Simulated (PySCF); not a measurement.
# SiHCl3 (trichlorosilane): levels of theory compared

Aim: a comparison of 6 runs (HF/STO-3G, HF/3-21G, HF/def2-SVPD, PBE0/def2-SVP, PBE0/def2-SVPD, MP2/6-311+G**) of SiHCl3 (trichlorosilane). Input form: a Python script.

The results are computed with PySCF 2.14.0.

**Experimental background.**

Q: What are the ionisation energies?
A: Photoelectron spectroscopy gives compiled vertical values of 11.94 eV for the a₂ chlorine lone pair and 14.75 eV for the e Si–Cl σ orbital [1].

Q: What is known of the structure and charge distribution?
A: Reference works give an Si–Cl bond length of 2.02 Å, an old value [5], and a total dipole moment of 0.86 D [2].

Q: Where do the Si–H vibrations lie?
A: Older compiled values put the stretch at 2256 cm⁻¹ and the doubly degenerate bend at 802 cm⁻¹ [6]. Later gas-phase values for the bend are about 10 cm⁻¹ higher. The stretch is tabulated as ω_e but is an observed fundamental; anharmonicity places the harmonic wavenumber roughly 70–80 cm⁻¹ above it.

Q: How strong is the Si–H bond?
A: An older compiled dissociation energy is 91.3 kcal/mol at 298 K [4]; later determinations are higher. Zero-point energy, partly offset by the thermal terms, makes the purely electronic dissociation energy larger than the 298 K value by roughly 4 kcal/mol.

Q: How readily do radicals abstract the hydrogen?
A: Arrhenius fits to gas kinetics give compiled activation energies of 4.3 kcal/mol for CH₃, forming CH₄ and SiCl₃, and 6.0 kcal/mol for CF₃, forming CHF₃ and SiCl₃ [3]. These are temperature coefficients of the rate, not classical barrier heights.

Sources

[1] a printed reference work, on photoelectron ionization energies of small inorganic molecules
[2] a printed reference work, on dielectric and dipole properties of inorganic substances
[3] a printed reference work, on gas-phase hydrogen abstraction by radicals from silanes
[4] a printed reference work, on bond dissociation energies of polyatomic molecules
[5] a printed reference work, on covalent bond distances in inorganic molecules
[6] a printed reference work, on molecular constants of gaseous chlorine compounds

This is context; the session makes no direct comparison.

## Step 1: The system as given

SiHCl3: 5 atoms, total charge 0, spin state singlet. As SMILES, `Cl[SiH](Cl)Cl`. The coordinates come from a PBE0-D4/def2-TZVP relaxation.

Bond lengths: Cl1–Si2 2.030 Å, Si2–Cl3 2.030 Å, Si2–Cl4 2.030 Å, Si2–H5 1.469 Å. Angles: Cl1–Si2–Cl3 109.5°, Cl1–Si2–Cl4 109.5°, Cl3–Si2–Cl4 109.5°, Cl1–Si2–H5 109.5°, Cl3–Si2–H5 109.4°, Cl4–Si2–H5 109.4°.

## Step 2: Energy and forces at HF/STO-3G (run 1)

File run.py:

```python
from pyscf import gto

mol = gto.M(
    atom='''
Cl     1.690930    -0.571430     0.891880
Si    -0.081300    -0.012690     0.075440
Cl     0.017700     1.933700    -0.491290
Cl    -0.476020    -1.170520    -1.544190
H     -1.151310    -0.179060     1.068150
''',
    basis='sto-3g',
    max_memory=1860,
    verbose=3,
)

myscf = mol.RHF()
myscf.conv_tol = 1e-10
myscf.kernel()
if not myscf.converged:
    myscf = myscf.newton().run(myscf.mo_coeff, myscf.mo_occ)

etot = myscf.e_tot
print('E(%s) = %.9f' % ('HF', etot))
grad = myscf.nuc_grad_method().kernel()
dip = myscf.dip_moment()
pop, q = myscf.mulliken_pop()
```

On the command line:

```bash
$ OMP_NUM_THREADS=1 python run.py
```

The log of the run:

```text
converged SCF energy = -1650.07797596489
E(HF) = -1650.077975965
--------------- RHF gradients ---------------
         x                y                z
0 Cl    -0.0216178830     0.0068826233    -0.0101462105
1 Si     0.0344998823     0.0053742733    -0.0320078979
2 Cl    -0.0010857420    -0.0238945963     0.0068419898
3 Cl     0.0049783199     0.0142348705     0.0197525107
4 H    -0.0167745773    -0.0025971708     0.0155596079
----------------------------------------------
Dipole moment(X, Y, Z, Debye): -1.68141, -0.26198,  1.56012
 ** Mulliken pop  **
pop of  0 Cl 1s           1.99997
pop of  0 Cl 2s           1.99901
pop of  0 Cl 3s           1.98382
pop of  0 Cl 2px          1.99261
pop of  0 Cl 2py          1.99866
pop of  0 Cl 2pz          1.99787
pop of  0 Cl 3px          1.55452
pop of  0 Cl 3py          1.91951
pop of  0 Cl 3pz          1.87094
pop of  1 Si 1s           1.99960
pop of  1 Si 2s           1.98643
pop of  1 Si 3s           1.15474
pop of  1 Si 2px          1.96346
pop of  1 Si 2py          1.96111
pop of  1 Si 2pz          1.96313
pop of  1 Si 3px          0.69056
pop of  1 Si 3py          0.58130
pop of  1 Si 3pz          0.67497
pop of  2 Cl 1s           1.99997
pop of  2 Cl 2s           1.99901
pop of  2 Cl 3s           1.98381
pop of  2 Cl 2px          1.99941
pop of  2 Cl 2py          1.99098
pop of  2 Cl 2pz          1.99875
pop of  2 Cl 3px          1.96627
pop of  2 Cl 3py          1.45226
pop of  2 Cl 3pz          1.92645
pop of  3 Cl 1s           1.99997
pop of  3 Cl 2s           1.99901
pop of  3 Cl 3s           1.98382
pop of  3 Cl 2px          1.99904
pop of  3 Cl 2py          1.99637
pop of  3 Cl 2pz          1.99372
pop of  3 Cl 3px          1.94314
pop of  3 Cl 3py          1.77985
pop of  3 Cl 3pz          1.62197
pop of  4 H 1s            1.07399
 ** Mulliken atomic charges  **
charge of    0Cl =     -0.31690
charge of    1Si =      1.02471
charge of    2Cl =     -0.31692
charge of    3Cl =     -0.31690
charge of    4H =     -0.07399
```

It took 4.2 s on 1 thread of Intel Xeon at 2.50GHz (Skylake/Cascade Lake), shared host; peak memory 0.12 GiB.

## Step 3: Energy and gradient at HF/3-21G (run 2)

File input.py:

```python
import pyscf.grad
from pyscf import gto, scf

mol = gto.M(
    atom='''
Cl   1.690930  -0.571430   0.891880
Si  -0.081300  -0.012690   0.075440
Cl   0.017700   1.933700  -0.491290
Cl  -0.476020  -1.170520  -1.544190
H   -1.151310  -0.179060   1.068150
''',
    basis='3-21g',
    max_memory=1860,
    verbose=3,
)

mf = scf.RHF(mol)
mf.conv_tol = 1e-10
mf.kernel()
if not mf.converged:
    mf = mf.newton().run(mf.mo_coeff, mf.mo_occ)

energy = mf.e_tot
print('E = %.10f Eh' % energy)
grad = mf.Gradients().kernel()
mf.analyze()
```

On the command line:

```bash
$ OMP_NUM_THREADS=1 python input.py
```

The log of the run:

```text
converged SCF energy = -1659.97071605097
E = -1659.9707160510 Eh
--------------- RHF gradients ---------------
         x                y                z
0 Cl    -0.0407233120     0.0132240914    -0.0198852888
1 Si     0.0348557230     0.0054317602    -0.0323391054
2 Cl    -0.0015147253    -0.0455125655     0.0125400039
3 Cl     0.0100592197     0.0272631790     0.0372036227
4 H    -0.0026769054    -0.0004064651     0.0024807677
----------------------------------------------
**** MO energy ****
MO #1   energy= -104.142796064513  occ= 2
MO #2   energy= -104.142588819559  occ= 2
MO #3   energy= -104.142583500085  occ= 2
MO #4   energy= -68.4651961211164  occ= 2
MO #5   energy= -10.539968994008   occ= 2
MO #6   energy= -10.5392350010223  occ= 2
MO #7   energy= -10.5392307264274  occ= 2
MO #8   energy= -8.00263979151392  occ= 2
MO #9   energy= -8.00263561778729  occ= 2
MO #10  energy= -8.00246005556274  occ= 2
MO #11  energy= -7.99832231171457  occ= 2
MO #12  energy= -7.99826438258591  occ= 2
MO #13  energy= -7.9982637409482   occ= 2
MO #14  energy= -7.99822966882352  occ= 2
MO #15  energy= -7.99799313059712  occ= 2
MO #16  energy= -7.99799266779132  occ= 2
MO #17  energy= -6.27778670352218  occ= 2
MO #18  energy= -4.37356299032887  occ= 2
MO #19  energy= -4.37356267402927  occ= 2
MO #20  energy= -4.37112361870657  occ= 2
MO #21  energy= -1.19766818711461  occ= 2
MO #22  energy= -1.14254111620755  occ= 2
MO #23  energy= -1.14254011217539  occ= 2
MO #24  energy= -0.762683680908697 occ= 2
MO #25  energy= -0.620715054033136 occ= 2
MO #26  energy= -0.595080945859242 occ= 2
MO #27  energy= -0.595078576998056 occ= 2
MO #28  energy= -0.519656581156991 occ= 2
MO #29  energy= -0.519656436607142 occ= 2
MO #30  energy= -0.498050888558313 occ= 2
MO #31  energy= -0.498048990979423 occ= 2
MO #32  energy= -0.489748713220574 occ= 2
MO #33  energy= -0.48830156393186  occ= 2
MO #34  energy= 0.108537439798701  occ= 0
MO #35  energy= 0.118263102812116  occ= 0
MO #36  energy= 0.118265756917847  occ= 0
MO #37  energy= 0.223335118501473  occ= 0
MO #38  energy= 0.374402584761334  occ= 0
MO #39  energy= 0.411498205599505  occ= 0
MO #40  energy= 0.430300041705064  occ= 0
MO #41  energy= 0.430303150403166  occ= 0
MO #42  energy= 0.729510576240898  occ= 0
MO #43  energy= 0.729512454261572  occ= 0
MO #44  energy= 0.734355730950245  occ= 0
MO #45  energy= 0.734361418904757  occ= 0
MO #46  energy= 0.756224796625619  occ= 0
MO #47  energy= 0.867587035998308  occ= 0
MO #48  energy= 0.867590508918064  occ= 0
MO #49  energy= 0.871794020333372  occ= 0
MO #50  energy= 0.872410059474463  occ= 0
MO #51  energy= 0.955970472374165  occ= 0
MO #52  energy= 0.955981895027273  occ= 0
MO #53  energy= 1.07367232344508   occ= 0
MO #54  energy= 1.32308777678295   occ= 0
 ** Mulliken atomic charges  **
charge of    0Cl =     -0.26451
charge of    1Si =      0.86348
charge of    2Cl =     -0.26452
charge of    3Cl =     -0.26451
charge of    4H =     -0.06994
Dipole moment(X, Y, Z, Debye): -1.51429, -0.23594,  1.40506
```

It took 4.5 s on 1 thread of Intel Xeon at 2.50GHz (Skylake/Cascade Lake), shared host; peak memory 0.13 GiB.

Run 3 isn't shown in full; the table further down has it.

## Step 4: Energy and gradient at PBE0/def2-SVP (run 4)

File job.py:

```python
# Cl[SiH](Cl)Cl
import pyscf.grad
from pyscf import gto, dft

molecule = gto.M(
    atom='''
Cl     3.195395    -1.079846     1.685409
Si    -0.153635    -0.023981     0.142561
Cl     0.033448     3.654163    -0.928404
Cl    -0.899547    -2.211962    -2.918096
H     -2.175661    -0.338374     2.018511
''',
    basis='def2-svp',
    charge=0,
    verbose=3,
    max_memory=1860,
    unit='bohr',
)

ks = dft.RKS(molecule)
ks.xc = 'pbe0'
ks.grids.level = 5
ks.conv_tol = 1e-10
ks.kernel()
if not ks.converged:
    ks = ks.newton().run(ks.mo_coeff, ks.mo_occ)

energy = ks.e_tot
print(f'total energy: {energy:.8f} hartree')
grad = ks.Gradients().kernel()
dip = ks.dip_moment()
pop, q = ks.mulliken_pop()
```

On the command line:

```bash
$ OMP_NUM_THREADS=1 python job.py
```

The log of the run:

```text
converged SCF energy = -1669.7426027168
total energy: -1669.74260272 hartree
[... 8 lines left out ...]
Dipole moment(X, Y, Z, Debye): -0.64676, -0.10079,  0.60012
[... 83 lines left out ...]
charge of    4H =     -0.04038
```

Wall time 31 s (1 thread of Intel Xeon at 2.50GHz (Skylake/Cascade Lake), shared host); peak memory 0.75 GiB.

Run 5 isn't shown in full; the table further down has it.

## Step 5: Energy and gradient at MP2/6-311+G(d,p) (run 6)

File run.py:

```python
from pyscf import gto, mp

molecule = gto.Mole()
molecule.atom = [
    ('Cl', (1.690930, -0.571430, 0.891880)),
    ('Si', (-0.081300, -0.012690, 0.075440)),
    ('Cl', (0.017700, 1.933700, -0.491290)),
    ('Cl', (-0.476020, -1.170520, -1.544190)),
    ('H', (-1.151310, -0.179060, 1.068150)),
]
molecule.verbose = 4
molecule.max_memory = 1860
molecule.charge = 0
molecule.basis = '6-311+g**'
molecule.build()

mf = molecule.RHF()
mf.conv_tol = 1e-10
mf.kernel()
if not mf.converged:
    mf = mf.newton().run(mf.mo_coeff, mf.mo_occ)

pt = mp.MP2(mf, frozen=20).run()
energy = pt.e_tot
print('Final energy', energy)
grad = pt.nuc_grad_method().kernel()
dip = mf.dip_moment()
pop, q = mf.mulliken_pop()
```

On the command line:

```bash
$ OMP_NUM_THREADS=1 python run.py
```

The log of the run:

```text
PySCF version 2.14.0

[... 59 lines left out ...]
converged SCF energy = -1668.19527177895
[... 8 lines left out ...]
Final energy -1668.6946424539083
[... 8 lines left out ...]
Dipole moment(X, Y, Z, Debye): -0.93621, -0.14588,  0.86870
[... 132 lines left out ...]
charge of    4H =     -0.11559
```

Wall time 74 s (1 thread of Intel Xeon at 2.50GHz (Skylake/Cascade Lake), shared host); peak memory 2 GiB.

## Step 6: The series

```tsv
run	level	integration grid	frozen core orbitals	energy (Eh)	dipole moment (D) of the reference	HOMO energy (eV)	LUMO energy (eV)	wall time
1	HF/STO-3G	–	–	-1650.077976	2.31	-11.40	6.46	4.2 s
2	HF/3-21G	–	–	-1659.970716	2.08	-13.29	2.95	4.5 s
3	HF/def2-SVPD	–	–	-1667.663590	1.01	-12.78	2.12	25 s
4	PBE0/def2-SVP	5	–	-1669.742603	0.89	-9.27	0.37	31 s
5	PBE0/def2-SVPD	5	–	-1669.765122	0.88	-9.50	-0.39	54 s
6	MP2/6-311+G**	–	20	-1668.694642	1.29	-12.82	1.46	74 s
```

## Step 7: Results

```
                                           quantity           value
                                run 6: total energy  -1668.69464 Eh
        run 6: dipole moment (Hartree–Fock density)          1.29 D
         run 6: HOMO energy (Hartree–Fock orbitals)       -12.82 eV
         run 6: LUMO energy (Hartree–Fock orbitals)         1.46 eV
       run 6: HOMO–LUMO gap (Hartree–Fock orbitals)        14.28 eV
run 6: correlation energy (20 core orbitals frozen)      -499.4 mEh
                    run 6: largest force on an atom      0.251 eV/Å
```

In words: Over runs 1, 2, 3, 4, 5 the dipole moment (its size) runs from 0.88 D (PBE0/def2-SVPD) to 2.31 D (HF/STO-3G). The two ends differ in method and basis. Over runs 1, 2, 3, 4, 5 the HOMO–LUMO gap runs from 9.11 eV (PBE0/def2-SVPD) to 17.86 eV (HF/STO-3G). In run 1 the basis is minimal, so the values are rough. All runs together took 3.2 min, the longest 74 s.
